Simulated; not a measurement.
# AsH3: vertical spin-state energies

Which spin state of AsH3 lies lowest at this geometry? The task is vertical spin-state energies, for AsH3. SMILES: [AsH3].

Program: an electronic-structure code through its Python package. Level of theory: CCSD(T)/def2-TZVP. These are calculated values, not measurements.

### Step 1. The system

Bond lengths: As1–H2 1.497 Å, As1–H3 1.497 Å, As1–H4 1.497 Å. Angles: H2–As1–H3 89.2°, H2–As1–H4 89.4°, H3–As1–H4 89.2°.

The script holds or builds the structure itself.

### Step 2. Script

File spin.py:

```python
# -*- coding: utf-8 -*-
'''Vertical spin-state energies of AsH3.'''

import dft

geometry = (
    dft.Crystal.molecule()
    .atom('As', (-0.22182, 0.50373, -0.35727))
    .atom('H', (0.33966, 0.59413, 1.02703))
    .atom('H', (-1.01983, -0.68904, 0.06761))
    .atom('H', (0.90199, -0.40881, -0.73737))
)

base = (
    geometry.calculation()
    .basis(gaussian='def2-TZVP')
    .correlation('ccsd_t')
)
found = {}
for unpaired in [0, 2]:
    data = base.spin('collinear', total=unpaired).run().report
    s = unpaired / 2
    found[unpaired] = data['free_energy_ev']
    print(f'2S+1 = {unpaired + 1}: E = {found[unpaired]:.5f} eV, <S^2> = {abs(data["mean_field"]["state"]["spin_squared"]):.3f} (pure state {s * (s + 1):.2f})')
lowest = min(found, key=found.get)
for unpaired, e in found.items():
    print(f'multiplicity {unpaired + 1}: {(e - found[lowest]):.3f} eV above the lowest')
```

### Step 3. The calls as engine input

The package turns the script's settings into the engine's input (first run):

```yaml
crystal:
  periodic: [false, false, false]
  atoms:
    - { symbol: As, position_ang: [-0.22182, 0.50373, -0.35727] }
    - { symbol: H, position_ang: [0.33966, 0.59413, 1.02703] }
    - { symbol: H, position_ang: [-1.01983, -0.68904, 0.06761] }
    - { symbol: H, position_ang: [0.90199, -0.40881, -0.73737] }
basis:
  gaussian:
    orbitals: def2-TZVP
magnetization:
  spin_polarized: true
  initial_magnetization: 0.0
correlation:
  method: ccsd_t
```

### Step 4. Running it

On the command line:

```
> python spin.py
```

**Question.** Which spin state is lowest at this geometry, and how far above lie the others?

**Answer**, as computed:

| quantity | value |
| --- | --- |
| runs compared | 2 |
| lowest | run 1 (2S+1 = 1) |
| next above it by | 6.297 eV |

In order: multiplicity 1 (+0.00 eV) and multiplicity 3 (+6.30 eV), all at the one geometry. What to keep in mind:
- The geometry is a force-field or estimated start, not a minimum of this method, and the basis set is short of its limit. All parts are taken at fixed geometry, without zero-point energy.
- S² is that of the Hartree-Fock reference.

**Sources of the measured values.**

The values below, all compiled in reference works, refer to gaseous AsH₃ unless AsD₃ is named. The equilibrium As–H distance from microwave and infrared spectroscopy is 1.511 Å, with an equilibrium H–As–H angle of 92.1° [7]; this geometry is the direct counterpart of an optimised structure. Other compiled distances are 152 pm [6] and 1.5192 ± 0.002 Å, the latter being the lower end of a reported range [5]. Other values for the angle are 91.8° [8] and 91.6° [9]. A rotational constant of 3.723 cm⁻¹ is also listed [15], but it is an old value and lies below the usual B₀, near 3.75 cm⁻¹. The dipole moment is given as 0.22 D [13], which agrees with the usual value, and as 0.20 D [14], which is slightly low. The ⁷⁵As quadrupole coupling constant e²Qq is −160.1 ± 0.4 MHz in AsH₃ and −165.9 ± 0.4 MHz in AsD₃ [13]. Both are old values, and later work on AsH₃ gives a magnitude larger by roughly 2 to 3 MHz, well outside the quoted uncertainty.

The fundamentals of AsH₃ are listed as ν₁ = 2116, ν₂ = 905, ν₃ = 2123 and ν₄ = 1003 cm⁻¹ [13]. A second set, from infrared and Raman spectra of the gas, has ν₁ = 2122, ν₂ = 906 and ν₄ = 1005 cm⁻¹ [12]. For ν₁ the lower value is the closer to modern work, while both values of ν₄ are a few cm⁻¹ too high. For AsD₃ the fundamentals are ν₁ = 1523, ν₂ = 660, ν₃ = 1529 and ν₄ = 714 cm⁻¹ [13]. Anharmonicity matters most for the stretches: harmonic frequencies should lie above the observed ones by roughly 90 cm⁻¹ in AsH₃ and by about half as much in AsD₃. Ultraviolet photoelectron spectroscopy gives two sets of energies for ionisation from the 2a₁ orbital, which leaves the ion in its ²A₁ state. The adiabatic values are 9.89 ± 0.01 and 10.06 ± 0.03 eV, and the vertical ones 10.51 ± 0.01 and 10.58 ± 0.02 eV [11]. The adiabatic pair thus differs by 0.17 eV, far more than the stated uncertainties. For the ²E ion state the adiabatic and vertical energies are 11.9 ± 0.1 and 12.9 ± 0.1 eV [11]. The ultraviolet absorption of the neutral molecule has a maximum at 183 nm [10]. The enthalpy of formation from the elements at 298 K is 15.88 kcal/mol [1], also given as 15.9 kcal/mol [2]; at 0 K it is 17.70 kcal/mol [3]. The standard molar entropy at 298.15 K is 222.78 J/(mol K) [4]. The dissociation energy of the H₂As–H bond is listed as 319.2 kJ/mol [10], which is best read as a bond enthalpy near room temperature. A static well depth would be higher by roughly 20 kJ/mol, mainly because zero-point energy is lost when the bond breaks.

Sources

[1] a printed reference work, on standard thermochemical properties of inorganic compounds
[2] a printed reference work, on standard thermodynamic properties of elements and inorganic compounds
[3] a printed reference work, on standard thermochemical data for arsenic and barium compounds
[4] a printed reference work, on thermodynamic functions of common elements and compounds
[5] a printed reference work, on bonding and structure of organoarsenic and organoantimony compounds
[6] a printed reference work, on bonding and hybridisation in main-group hydrides
[7] a printed reference work, on gas-phase structures of small inorganic molecules
[8] a printed reference work, on bond lengths and angles of gas-phase molecules
[9] a printed reference work, on XH stretching frequencies of simple hydrides
[10] a printed reference work, on structure and properties of AH3 type molecules
[11] a printed reference work, on ultraviolet photoelectron ionization energies of small molecules
[12] a printed reference work, on spectroscopy and analysis of organoarsenic and related compounds
[13] a printed reference work, on properties of arsenic, antimony and bismuth trihydrides
[14] a printed reference work, on dipole moments and liquid properties of inorganic substances
[15] a printed reference work, on rotational constants and geometries of four-atomic molecules

Timing: 3 timed runs behind this (inputs of 4 atoms) took 3.5 to 59 s of wall time each, on one thread of Arm Neoverse V1. The hosts were shared with other jobs. The program was a development build.
